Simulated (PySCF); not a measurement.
# Cl2: coupled-cluster ionisations and excitations

Aim: predict the coupled-cluster ionisations and excitations of Cl2 (`ClCl`).

The runs use PySCF 2.14.0, with density-fitted response routines of our own; the level of theory stands in each step. All values are computed, except where a source is named. Atoms count from 0, in the outputs and in this text.

### Step 1. Starting geometry

2 atoms, charge 0, multiplicity 1; geometry from: PBE0-D3(BJ)/def2-TZVP.

Bonds of the start (Å): Cl0–Cl1 1.98.

### Step 2. Coupled cluster and EOM states: aug-cc-pVTZ

Job settings and geometry (Å):

```
{"job": {"kind": "eom", "basis": "aug-cc-pVTZ", "nip": 2, "nee": 6}, "charge": 0, "multiplicity": 1}
Cl    -0.000000     0.000000     0.017042
Cl     0.000000    -0.000000     1.999568
```

Method: EOM-CCSD/aug-cc-pVTZ, vertical, frozen core, gas phase.

What will the session give for the following? correlation energy, MP2 and CCSD; T1 diagnostic; first ionisation (EOM-IP-CCSD); lowest singlet (EOM-EE-CCSD). Wanted: correlation energy, MP2 and CCSD; T1 diagnostic; first ionisation; lowest singlet.

As calculated:

| quantity | value |
| --- | --- |
| correlation energy, MP2 and CCSD | -10.53, -11.38 eV |
| T1 diagnostic | 0.0085 |
| first ionisation (EOM-IP-CCSD) | 11.50 eV |
| lowest singlet (EOM-EE-CCSD) | 3.98 eV |

MP2 recovers 93 % of the CCSD correlation energy. For the hole of the first ionisation, Koopmans' theorem lies 0.57 eV above EOM-IP-CCSD.

**Sources of the measured values.**

Molecular chlorine, $\mathrm{Cl_2}$: measured properties

Chlorine is a diatomic gas under ordinary conditions. The values below are compiled ones from reference works and describe the gaseous molecule.

Spectroscopy gives an equilibrium bond length of $0.1989\ \mathrm{nm}$ [7]. Another compilation has $1.99\ \text{Å}$ [2], and an old value from band spectra is $1.98\ \text{Å}$ [8]. The harmonic constant of the stretching vibration is listed as $559.7\ \mathrm{cm^{-1}}$ [2]. An older spectroscopic value of $564.9\ \mathrm{cm^{-1}}$ [7] is doubtful, since it lies above the usual harmonic constant of about $560\ \mathrm{cm^{-1}}$, and the observed fundamental is lower still.

The spectroscopic dissociation energy $D_0$ is $2.481\ \mathrm{eV}$ [7]. The bond dissociation energy at $298\ \mathrm{K}$, from thermochemical data, is $58.2\ \mathrm{kcal/mol}$ [5], or about $2.5\ \mathrm{eV}$; the same figure is also tabulated simply as the bond energy [6]. The value at $298\ \mathrm{K}$ is expected to exceed $D_0$ by about $0.04\ \mathrm{eV}$, because it includes the thermal enthalpy of the atoms and the molecule. A static calculation without spin-orbit coupling should give a well deeper than $D_0$ by roughly $0.1\ \mathrm{eV}$, about one third of it from zero-point energy and the rest from the spin-orbit lowering of the two free atoms.

The first ionization energy is given as $11.48 \pm 0.01\ \mathrm{eV}$ [1] and as $11.50\ \mathrm{eV}$ [2]. For the electron affinity there are two older values, $2.44\ \mathrm{eV}$ [13] and $2.5\ \mathrm{eV}$ [12]. Both are close to the accepted adiabatic affinity of about $2.4\ \mathrm{eV}$; the vertical affinity is much smaller, as the bond lengthens considerably in the anion.

The mean polarizability volume is $4.50\ \text{Å}^3$ from molar refraction [11]. Other compiled values are $4.6 \times 10^{-30}\ \mathrm{m^3}$ [10] and an older $46.1 \times 10^{-25}\ \mathrm{cm^3}$ [9], which agree with each other at about $4.6\ \text{Å}^3$.

The molar heat capacity of the gas at constant pressure is $34.13\ \mathrm{J\,K^{-1}\,mol^{-1}}$ at $288.15\ \mathrm{K}$ and $1\ \mathrm{atm}$ [4]. At constant volume it is $6.01\ \mathrm{cal\,K^{-1}\,mol^{-1}}$ at room temperature [3], slightly below the usual value of roughly $6.1$ in the same unit.

Sources

[1] a printed reference work, on ionization potentials of molecular species
[2] a printed reference work, on atomic polarizabilities and spectroscopic constants of diatomic molecules
[3] a printed reference work, on kinetic theory and specific heats of gases
[4] a printed reference work, on heat capacities of gases and energy equipartition
[5] a printed reference work, on bond dissociation energies of gaseous molecules
[6] a printed reference work, on lone pairs, electronegativity and diatomic bond energies
[7] a printed reference work, on molecular spectroscopy data for small molecules
[8] a printed reference work, on interatomic potentials and constants of diatomic molecules
[9] a printed reference work, on high-pressure gas chromatography with supercritical mobile phases
[10] a printed reference work, on induced dipole interactions and molecular polarizabilities
[11] a printed reference work, on dipole moments and polarizabilities of small molecules
[12] a printed reference work, on ionization and excitation processes in gas plasmas
[13] a printed reference work, on molecular dipole moments, polarizabilities and electron affinities

Cost: the PySCF run behind this (2 atoms in its input) needed 26 s on 2 threads of AMD EPYC 9R45 (Zen 5). The host was shared with other jobs, which can slow a run.
